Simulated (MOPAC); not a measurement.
**GaCl3 (gallium trichloride (monomer)) at AM1**

What is the adiabatic ionisation energy of GaCl3 (gallium trichloride (monomer)) at AM1? 

The calculation is run with MOPAC 23.2.5.

4 further runs of the same task are left out: 1 that didn't finish, 3 set aside as unsound or not needed.

**What is known from experiment.**

**Q: Which species do the values describe?**
A: They describe the GaCl$_3$ monomer in the gas, a planar molecule of $D_{3h}$ symmetry [2]. The vapour can also hold the chlorine-bridged dimer Ga$_2$Cl$_6$, whose bond lengths and frequencies are different and should not be compared with these.

**Q: How long is the Ga–Cl bond?**
A: Gas electron diffraction gives $2.110$ Å, a compiled value [2]. Vibrational averaging makes a diffraction distance of this kind slightly longer than the equilibrium bond length, and the more so in a hot vapour, so a calculated equilibrium length should come out somewhat shorter.

**Q: What are the vibrational frequencies?**
A: Compiled values for the gaseous monomer are $382\ \mathrm{cm^{-1}}$ for $\nu_1$ ($A_1'$), $145\ \mathrm{cm^{-1}}$ for $\nu_2$ ($A_2''$), $450\ \mathrm{cm^{-1}}$ for $\nu_3$ ($E'$) and $128\ \mathrm{cm^{-1}}$ for $\nu_4$ ($E'$) [3]. All four are old values, and that for $\nu_3$ appears to be rounded, so it is the loosest guide of the set. They are observed frequencies, not harmonic ones.

**Q: What does photoelectron spectroscopy show?**
A: Six bands are listed for the gas, with positions that are vertical ionisation energies. Four are assigned to chlorine $\pi$ orbitals, at $11.96$, $12.30$, $12.44$ and $13.20$ eV, and two to $\sigma$ bonding orbitals, at $13.96$ and $16.44$ eV [1]. The second and third bands lie only $0.14$ eV apart, so their order is a delicate matter for a calculation.

**Q: How closely should a calculation match these numbers?**
A: As compiled values, they suit a check of the general structure, the order of the modes and the pattern of ionisation energies, rather than a fine test of method.

Sources

[1] a printed reference work, on photoelectron spectra of gaseous metal halides and oxides
[2] a printed reference work, on gas-phase structures of small inorganic molecules
[3] a printed reference work, on vibrational frequencies of planar XY3 molecules and ions

The runs below aren't set against these values.

### Step 1. Starting point

GaCl3 has 4 atoms, charge 0, and is taken as a singlet. As SMILES, `[Cl][Ga]([Cl])[Cl]`. All atoms were displaced at random from a relaxed shape. The run starts from this shape.

Bond lengths: Cl1–Ga2 2.089 Å, Ga2–Cl3 2.109 Å, Ga2–Cl4 2.142 Å. Angles: Cl1–Ga2–Cl3 120.8°, Cl1–Ga2–Cl4 119.7°, Cl3–Ga2–Cl4 119.5°.

### Step 2. A structure relaxation at AM1

Contents of job.mop:

```
MULLIK CYCLES=300 GRADIENTS DISP GNORM=0.05 AM1 AUX(PRECISION=6) THREADS=1
AM1 optimise

Cl     0.868846 1     0.362063 1     1.870746 1
Ga     0.030638 1    -0.029870 1    -0.002002 1
Cl    -0.099290 1    -2.003264 1    -0.734555 1
Cl    -0.738312 1     1.585444 1    -1.180304 1
```

The run is started by

```sh
$ mopac job.mop
```

job.out:

```text
MOPAC v23.2.5
AM1 CALCULATION RESULTS

 *  AM1        - The AM1 Hamiltonian to be used
 *  THREADS=1  - MULTI-THREADING NOT USED
 *  CYCLES=    - DO A MAXIMUM OF 300 STEPS
 *  GNORM      - EXIT WHEN GRADIENT NORM DROPS BELOW 0.050
 *  AUX        - OUTPUT AUXILIARY INFORMATION
 *  GRADIENTS  - ALL GRADIENTS TO BE PRINTED
 *  DISP       - PRINT DISPERSION AND HYDROGEN BOND ENERGIES
 *  MULLIK     - THE MULLIKEN ANALYSIS TO BE PERFORMED
MULLIK CYCLES=300 GRADIENTS DISP GNORM=0.05 AM1 AUX(PRECISION=6) THREADS=1
 AM1 optimise

   ATOM   CHEMICAL          X               Y               Z
  NUMBER   SYMBOL      (ANGSTROMS)     (ANGSTROMS)     (ANGSTROMS)

     1      Cl          0.86884600  *   0.36206300  *   1.87074600  *
     2      Ga          0.03063800  *  -0.02987000  *  -0.00200200  *
     3      Cl         -0.09929000  *  -2.00326400  *  -0.73455500  *
     4      Cl         -0.73831200  *   1.58544400  *  -1.18030400  *

          CARTESIAN COORDINATES

    NO.       ATOM           X           Y           Z

     1        Cl          0.8688      0.3621      1.8707
     2        Ga          0.0306     -0.0299     -0.0020
     3        Cl         -0.0993     -2.0033     -0.7346
     4        Cl         -0.7383      1.5854     -1.1803

           Empirical Formula: Cl3 Ga  =     4 atoms

      MOLECULAR POINT GROUP   :   Cs

      RHF CALCULATION, NO. OF DOUBLY OCCUPIED LEVELS = 12

          Geometry optimization using EF

          DIAGONAL MATRIX USED AS START HESSIAN

 CYCLE:     1 TIME:   0.008 TIME LEFT:  2.00D  GRAD.:    30.077 HEAT: -92.76864
 CYCLE:     2 TIME:   0.000 TIME LEFT:  2.00D  GRAD.:    12.856 HEAT: -94.29093
 CYCLE:     3 TIME:   0.000 TIME LEFT:  2.00D  GRAD.:     5.895 HEAT: -94.56725
 CYCLE:     4 TIME:   0.000 TIME LEFT:  2.00D  GRAD.:     1.777 HEAT: -94.60224
 CYCLE:     5 TIME:   0.000 TIME LEFT:  2.00D  GRAD.:     1.118 HEAT: -94.60745
 CYCLE:     6 TIME:   0.000 TIME LEFT:  2.00D  GRAD.:     1.123 HEAT: -94.61052
 CYCLE:     7 TIME:   0.008 TIME LEFT:  2.00D  GRAD.:     1.158 HEAT: -94.61820
 CYCLE:     8 TIME:   0.000 TIME LEFT:  2.00D  GRAD.:     0.457 HEAT: -94.61952
 CYCLE:     9 TIME:   0.000 TIME LEFT:  2.00D  GRAD.:     0.233 HEAT: -94.61974
 CYCLE:    10 TIME:   0.000 TIME LEFT:  2.00D  GRAD.:     0.168 HEAT: -94.61979
 CYCLE:    11 TIME:   0.000 TIME LEFT:  2.00D  GRAD.:     0.171 HEAT: -94.61987
 CYCLE:    12 TIME:   0.000 TIME LEFT:  2.00D  GRAD.:     0.230 HEAT: -94.62002
 CYCLE:    13 TIME:   0.000 TIME LEFT:  2.00D  GRAD.:     0.208 HEAT: -94.62012
 CYCLE:    14 TIME:   0.008 TIME LEFT:  2.00D  GRAD.:     0.050 HEAT: -94.62018

     GRADIENT =  0.04989 IS LESS THAN CUTOFF =  0.05000

 -------------------------------------------------------------------------------
 MULLIK CYCLES=300 GRADIENTS DISP GNORM=0.05 AM1 AUX(PRECISION=6) THREADS=1
 AM1 optimise

     GEOMETRY OPTIMISED USING EIGENVECTOR FOLLOWING (EF).
     SCF FIELD WAS ACHIEVED

                              AM1 CALCULATION

          FINAL HEAT OF FORMATION =        -94.62018 KCAL/MOL =    -395.89084 KJ/MOL

          TOTAL ENERGY            =     -27314.87303 KCAL/MOL = ELECTRONIC ENERGY + CORE-CORE REPULSION
          ENERGY OF ATOMS         =      27220.25285 KCAL/MOL
                              SUM =        -94.62018 KCAL/MOL
          DISPERSION ENERGY       =          0.00000 KCAL/MOL
                              SUM =        -94.62018 KCAL/MOL = FINAL HEAT OF FORMATION

          TOTAL ENERGY            =      -1184.48500 EV
          ELECTRONIC ENERGY       =      -2145.54773 EV
          CORE-CORE REPULSION     =        961.06273 EV
          COSMO AREA              =        128.53 SQUARE ANGSTROMS
          COSMO VOLUME            =        116.08 CUBIC ANGSTROMS

          GRADIENT NORM           =          0.04989          =       0.02495 PER ATOM
          IONIZATION POTENTIAL    =         12.602300 EV
          HOMO LUMO ENERGIES (EV) =        -12.602 -3.181
          NO. OF FILLED LEVELS    =         12
          MOLECULAR WEIGHT        =        176.0940         POINT GROUP:  D3h

          MOLECULAR DIMENSIONS (Angstroms)

            Atom       Atom       Distance
           Cl     4   Cl     1     3.54554
           Cl     3   Cl     1     3.06943
           Cl     4   Ga     2     0.00041

          SCF CALCULATIONS        =         15

          WALL-CLOCK TIME         =      0.023 SECONDS
          COMPUTATION TIME        =      0.027 SECONDS

       FINAL  POINT  AND  DERIVATIVES

   PARAMETER     ATOM    TYPE            VALUE        GRADIENT
      1          1 Cl    CARTESIAN X     0.850512     -0.003947  KCAL/ANGSTROM
      2          1 Cl    CARTESIAN Y     0.350148     -0.021490  KCAL/ANGSTROM
      3          1 Cl    CARTESIAN Z     1.821018     -0.027974  KCAL/ANGSTROM
      4          2 Ga    CARTESIAN X     0.016580     -0.003434  KCAL/ANGSTROM
      5          2 Ga    CARTESIAN Y    -0.021876      0.013950  KCAL/ANGSTROM
      6          2 Ga    CARTESIAN Z    -0.010510      0.029812  KCAL/ANGSTROM
      7          3 Cl    CARTESIAN X    -0.092329      0.006407  KCAL/ANGSTROM
      8          3 Cl    CARTESIAN Y    -1.941075      0.002697  KCAL/ANGSTROM
      9          3 Cl    CARTESIAN Z    -0.713388      0.004556  KCAL/ANGSTROM
     10          4 Cl    CARTESIAN X    -0.707223      0.000973  KCAL/ANGSTROM
     11          4 Cl    CARTESIAN Y     1.523959      0.004843  KCAL/ANGSTROM
     12          4 Cl    CARTESIAN Z    -1.139811     -0.006395  KCAL/ANGSTROM

   ATOM   CHEMICAL          X               Y               Z
  NUMBER   SYMBOL      (ANGSTROMS)     (ANGSTROMS)     (ANGSTROMS)

     1      Cl          0.85051241  *   0.35014786  *   1.82101797  *
     2      Ga          0.01657968  *  -0.02187616  *  -0.01050976  *
     3      Cl         -0.09232891  *  -1.94107478  *  -0.71338807  *
     4      Cl         -0.70722289  *   1.52395867  *  -1.13981088  *

                             CARTESIAN COORDINATES

   1   Cl        0.850512413     0.350147860     1.821017966
   2   Ga        0.016579680    -0.021876164    -0.010509756
   3   Cl       -0.092328908    -1.941074785    -0.713388070
   4   Cl       -0.707222892     1.523958671    -1.139810876

           Empirical Formula: Cl3 Ga  =     4 atoms

      MOLECULAR POINT GROUP   :   D3h

                  EIGENVALUES
 -38.24275 -38.24102 -36.94379 -16.08225 -16.08183 -15.60276 -14.19154 -12.70386
 -12.60631 -12.60589 -12.60274 -12.60230  -3.18073  -2.11928  -2.11854  -1.84645

              NET ATOMIC CHARGES AND DIPOLE CONTRIBUTIONS

  ATOM NO.   TYPE          CHARGE      No. of ELECS.   s-Pop       p-Pop
    1         Cl          -0.199385        7.1994     1.97173     5.22766
    2         Ga           0.598240        2.4018     0.27700     2.12476
    3         Cl          -0.199431        7.1994     1.97174     5.22769
    4         Cl          -0.199423        7.1994     1.97173     5.22769
 DIPOLE           X         Y         Z       TOTAL
 POINT-CHG.    -0.001     0.001     0.001     0.002
 HYBRID        -0.000     0.000     0.000     0.000
 SUM           -0.001     0.002     0.001     0.002

          ATOMIC ORBITAL ELECTRON POPULATIONS

     Atom    s        px        py        pz
    1 Cl   1.97173   1.74460   1.86507   1.61798
    2 Ga   0.27700   0.68624   0.72334   0.71518
    3 Cl   1.97174   1.79342   1.61216   1.82211
    4 Cl   1.97173   1.75687   1.70451   1.76631

           MULLIKEN POPULATION ANALYSIS

        MULLIKEN POPULATIONS AND CHARGES

      NO.  ATOM   POPULATION      CHARGE
        1   Cl     7.257065     -0.257065
        2   Ga     2.228771      0.771229
        3   Cl     7.257075     -0.257075
        4   Cl     7.257089     -0.257089

 *                    *
 * JOB ENDED NORMALLY *
 *                    *

 TOTAL JOB TIME:             0.02 SECONDS

 == MOPAC DONE ==
```

Wall time 0.06 s (1 thread of Arm Neoverse N1, shared host).

The path in brief:

```csv
step,energy from the first frame kept (eV),largest force (eV/Å)
0,0.0000,0.9108
1,-0.0660,0.3346
2,-0.0780,0.2025
3,-0.0795,0.0664
4,-0.0797,0.0309
5,-0.0799,0.0258
6,-0.0802,0.0384
7,-0.0803,0.0152
8,-0.0803,0.0069
9,-0.0803,0.0056
10,-0.0803,0.0062
11,-0.0803,0.0080
12,-0.0803,0.0069
13,-0.0803,0.0015
```

After the run. Bond lengths: Cl1–Ga2 2.047 Å, Ga2–Cl3 2.047 Å, Ga2–Cl4 2.047 Å. Angles: Cl1–Ga2–Cl3 120.0°, Cl1–Ga2–Cl4 120.0°, Cl3–Ga2–Cl4 120.0°.

### Step 3. The doublet cation: a geometry optimisation at AM1

Contents of cl3ga.mop:

```
DOUBLET DISP UHF GNORM=0.05 CHARGE=1 CYCLES=300 AM1 AUX(PRECISION=6) THREADS=1
Cl3Ga

Cl     0.850512 +1     0.350148 +1     1.821018 +1
Ga     0.016580 +1    -0.021876 +1    -0.010510 +1
Cl    -0.092329 +1    -1.941075 +1    -0.713388 +1
Cl    -0.707223 +1     1.523959 +1    -1.139811 +1
```

The run is started by

```sh
$ mopac cl3ga.mop
```

cl3ga.out:

```text
MOPAC v23.2.5
AM1 CALCULATION RESULTS

 *  AM1        - The AM1 Hamiltonian to be used
 *  DOUBLET    - SPIN STATE DEFINED AS A DOUBLET
 *  UHF        - UNRESTRICTED HARTREE-FOCK CALCULATION
 *
 *
 *
 *                 CHARGE ON SYSTEM = +1
 *
 *
 *
 *  THREADS=1  - MULTI-THREADING NOT USED
 *  CYCLES=    - DO A MAXIMUM OF 300 STEPS
 *  GNORM      - EXIT WHEN GRADIENT NORM DROPS BELOW 0.050
 *  AUX        - OUTPUT AUXILIARY INFORMATION
 *  DISP       - PRINT DISPERSION AND HYDROGEN BOND ENERGIES
DOUBLET DISP UHF GNORM=0.05 CHARGE=1 CYCLES=300 AM1 AUX(PRECISION=6) THREADS=1
 Cl3Ga

   ATOM   CHEMICAL          X               Y               Z
  NUMBER   SYMBOL      (ANGSTROMS)     (ANGSTROMS)     (ANGSTROMS)

     1      Cl          0.85051200  *   0.35014800  *   1.82101800  *
     2      Ga          0.01658000  *  -0.02187600  *  -0.01051000  *
     3      Cl         -0.09232900  *  -1.94107500  *  -0.71338800  *
     4      Cl         -0.70722300  *   1.52395900  *  -1.13981100  *

          CARTESIAN COORDINATES

    NO.       ATOM           X           Y           Z

     1        Cl          0.8505      0.3501      1.8210
     2        Ga          0.0166     -0.0219     -0.0105
     3        Cl         -0.0923     -1.9411     -0.7134
     4        Cl         -0.7072      1.5240     -1.1398

           Empirical Formula: Cl3 Ga  =     4 atoms

      MOLECULAR POINT GROUP   :   D3h

 DOUBLET STATE CALCULATION

          UHF CALCULATION, NO. OF ALPHA ELECTRONS =   12
                           NO. OF BETA  ELECTRONS =   11

          Geometry optimization using EF

          DIAGONAL MATRIX USED AS START HESSIAN

 CYCLE:     1 TIME:   0.008 TIME LEFT:  2.00D  GRAD.:    86.362 HEAT:  179.7940
 CYCLE:     2 TIME:   0.008 TIME LEFT:  2.00D  GRAD.:    36.674 HEAT:  170.3671
 CYCLE:     3 TIME:   0.000 TIME LEFT:  2.00D  GRAD.:    28.835 HEAT:  168.7475
 CYCLE:     4 TIME:   0.000 TIME LEFT:  2.00D  GRAD.:     5.756 HEAT:  167.9725
 CYCLE:     5 TIME:   0.000 TIME LEFT:  2.00D  GRAD.:     5.508 HEAT:  167.8845
 CYCLE:     6 TIME:   0.000 TIME LEFT:  2.00D  GRAD.:    14.440 HEAT:  167.7100
 CYCLE:     7 TIME:   0.000 TIME LEFT:  2.00D  GRAD.:     6.444 HEAT:  167.4747
 CYCLE:     8 TIME:   0.008 TIME LEFT:  2.00D  GRAD.:     3.031 HEAT:  167.3372
 CYCLE:     9 TIME:   0.000 TIME LEFT:  2.00D  GRAD.:     1.879 HEAT:  167.2942
 CYCLE:    10 TIME:   0.000 TIME LEFT:  2.00D  GRAD.:     0.595 HEAT:  167.2909
 CYCLE:    11 TIME:   0.000 TIME LEFT:  2.00D  GRAD.:     1.518 HEAT:  167.2904
 CYCLE:    12 TIME:   0.008 TIME LEFT:  2.00D  GRAD.:     0.468 HEAT:  167.2886
 CYCLE:    13 TIME:   0.000 TIME LEFT:  2.00D  GRAD.:     0.297 HEAT:  167.2881
 CYCLE:    14 TIME:   0.000 TIME LEFT:  2.00D  GRAD.:     0.451 HEAT:  167.2879
 CYCLE:    15 TIME:   0.000 TIME LEFT:  2.00D  GRAD.:     0.277 HEAT:  167.2878
 CYCLE:    16 TIME:   0.000 TIME LEFT:  2.00D  GRAD.:     0.326 HEAT:  167.2876
 CYCLE:    17 TIME:   0.008 TIME LEFT:  2.00D  GRAD.:     0.225 HEAT:  167.2874
 CYCLE:    18 TIME:   0.000 TIME LEFT:  2.00D  GRAD.:     0.334 HEAT:  167.2874
 CYCLE:    19 TIME:   0.000 TIME LEFT:  2.00D  GRAD.:     0.068 HEAT:  167.2870
 CYCLE:    20 TIME:   0.000 TIME LEFT:  2.00D  GRAD.:     0.048 HEAT:  167.2870

     GRADIENT =  0.04753 IS LESS THAN CUTOFF =  0.05000

 -------------------------------------------------------------------------------
 DOUBLET DISP UHF GNORM=0.05 CHARGE=1 CYCLES=300 AM1 AUX(PRECISION=6) THREADS=1
 Cl3Ga

     GEOMETRY OPTIMISED USING EIGENVECTOR FOLLOWING (EF).
     SCF FIELD WAS ACHIEVED

                              AM1 CALCULATION

          FINAL HEAT OF FORMATION =        167.28696 KCAL/MOL =     699.92863 KJ/MOL

          TOTAL ENERGY            =     -27052.96589 KCAL/MOL = ELECTRONIC ENERGY + CORE-CORE REPULSION
          ENERGY OF ATOMS         =      27220.25285 KCAL/MOL
                              SUM =        167.28696 KCAL/MOL
          DISPERSION ENERGY       =          0.00000 KCAL/MOL
                              SUM =        167.28696 KCAL/MOL = FINAL HEAT OF FORMATION

          TOTAL ENERGY            =      -1173.12763 EV
          ELECTRONIC ENERGY       =      -2111.35035 EV
          CORE-CORE REPULSION     =        938.22272 EV
          COSMO AREA              =        130.40 SQUARE ANGSTROMS
          COSMO VOLUME            =        118.41 CUBIC ANGSTROMS

          GRADIENT NORM           =          0.04753          =       0.02377 PER ATOM
          IONIZATION POTENTIAL    =         17.825579 EV
          ALPHA SOMO LUMO (EV)    =        -17.826 -8.418
          BETA  SOMO LUMO (EV)    =        -17.835 -9.813
          NO. OF ALPHA ELECTRONS  =         12
          NO. OF BETA  ELECTRONS  =         11
          MOLECULAR WEIGHT        =        176.0940         POINT GROUP:  C2v

          MOLECULAR DIMENSIONS (Angstroms)

            Atom       Atom       Distance
           Cl     4   Cl     1     3.75117
           Cl     4   Cl     3     3.04661
           Ga     2   Cl     1     0.00230

          SCF CALCULATIONS        =         21

          WALL-CLOCK TIME         =      0.055 SECONDS
          COMPUTATION TIME        =      0.052 SECONDS

   ATOM   CHEMICAL          X               Y               Z
  NUMBER   SYMBOL      (ANGSTROMS)     (ANGSTROMS)     (ANGSTROMS)

     1      Cl          0.88630746  *   0.17176055  *   1.85548892  *
     2      Ga          0.03126633  *   0.26744179  *   0.09678925  *
     3      Cl         -0.09383588  *  -2.06083739  *  -0.76234773  *
     4      Cl         -0.76210896  *   1.41634434  *  -1.27580802  *

                             CARTESIAN COORDINATES

   1   Cl        0.886307455     0.171760550     1.855488925
   2   Ga        0.031266325     0.267441792     0.096789250
   3   Cl       -0.093835880    -2.060837386    -0.762347731
   4   Cl       -0.762108959     1.416344336    -1.275808019

           Empirical Formula: Cl3 Ga  =     4 atoms

      MOLECULAR POINT GROUP   :   C2v

          ALPHA EIGENVALUES
 -45.74130 -44.74834 -43.11405 -22.06040 -21.55560 -20.87930 -20.08485 -19.75939
 -19.16948 -18.47877 -17.97527 -17.82558  -8.41834  -8.18400  -7.52015  -7.42718

           BETA EIGENVALUES
 -44.72798 -43.45824 -42.94604 -21.79063 -20.81652 -20.76387 -19.57646 -18.59006
 -18.09649 -18.03835 -17.83524  -9.81303  -8.39906  -8.10272  -7.42100  -7.24205

              NET ATOMIC CHARGES AND DIPOLE CONTRIBUTIONS

  ATOM NO.   TYPE          CHARGE      No. of ELECS.   s-Pop       p-Pop
    1         Cl           0.040154        6.9598     1.96921     4.99064
    2         Ga           0.627081        2.3729     0.32734     2.04558
    3         Cl           0.292598        6.7074     1.98964     4.71777
    4         Cl           0.040167        6.9598     1.96921     4.99062
 DIPOLE           X         Y         Z       TOTAL
 POINT-CHG.    -0.103    -1.836    -0.676     1.959
 HYBRID        -0.005    -0.076    -0.027     0.081
 SUM           -0.108    -1.912    -0.703     2.040

          ATOMIC ORBITAL ELECTRON POPULATIONS

     Atom    s        px        py        pz
    1 Cl   1.96921   1.66520   1.78403   1.54141
    2 Ga   0.32734   0.65375   0.69530   0.69653
    3 Cl   1.98964   1.77124   1.67803   1.26849
    4 Cl   1.96921   1.67350   1.67561   1.64151

                    (SZ)    =    0.500000
                    (S**2)  =    0.753168

          ATOMIC ORBITAL SPIN POPULATIONS

    Atom   Total    s     px     py     pz
         Atomic
    1 Cl  0.0092 -0.000  0.001 -0.008  0.016
    2 Ga -0.0348 -0.009 -0.003 -0.011 -0.012
    3 Cl  1.0165  0.001  0.194  0.134  0.687
    4 Cl  0.0091 -0.000  0.000  0.009  0.000

 *                    *
 * JOB ENDED NORMALLY *
 *                    *

 TOTAL JOB TIME:             0.05 SECONDS

 == MOPAC DONE ==
```

Wall time 0.08 s (1 thread of Arm Neoverse N1, shared host).

Step by step:

```csv
step,energy from the first frame kept (eV),largest force (eV/Å)
0,0.0000,2.8582
1,-0.4088,1.1237
2,-0.4790,0.9373
3,-0.5126,0.1580
4,-0.5164,0.1346
5,-0.5240,0.4489
6,-0.5342,0.2092
7,-0.5402,0.0823
8,-0.5420,0.0640
9,-0.5422,0.0201
10,-0.5422,0.0516
11,-0.5423,0.0170
12,-0.5423,0.0108
13,-0.5423,0.0154
14,-0.5423,0.0096
15,-0.5423,0.0115
16,-0.5423,0.0079
17,-0.5423,0.0123
18,-0.5424,0.0024
19,-0.5424,0.0017
```

After the run. Bond lengths: Cl1–Ga2 1.958 Å, Ga2–Cl3 2.485 Å, Ga2–Cl4 1.958 Å. Angles: Cl1–Ga2–Cl3 106.7°, Cl1–Ga2–Cl4 146.7°, Cl3–Ga2–Cl4 106.7°.

### Step 4. Results

At AM1:

| quantity | value |
| --- | --- |
| run 1, AM1: total energy at the end | -43.52902 Eh |
| run 1, AM1: dipole moment | 0.00 D |
| run 1, AM1: HOMO energy | -12.60 eV |
| run 1, AM1: LUMO energy | -3.18 eV |
| run 1, AM1: HOMO–LUMO gap | 9.42 eV |
| run 1, AM1: heat of formation | -94.6 kcal/mol |
| doublet cation: total energy at the end | -43.11165 Eh |
| doublet cation: HOMO energy (over α and β) | -17.83 eV |
| doublet cation: LUMO energy (over α and β) | -9.81 eV |
| doublet cation: heat of formation | 167.3 kcal/mol |
| doublet cation: ⟨S²⟩ | 0.753 |
| adiabatic ionisation energy (to the doublet cation, no zero-point term) | 11.357 eV |

**Reading.** The adiabatic ionisation energy (to the doublet cation, no zero-point term) is 11.36 eV (262 kcal/mol). The optimisation (run 1, AM1) took 13 steps and changed the energy by -0.080 eV. The optimisation (doublet cation) took 19 steps and changed the energy by -0.542 eV.
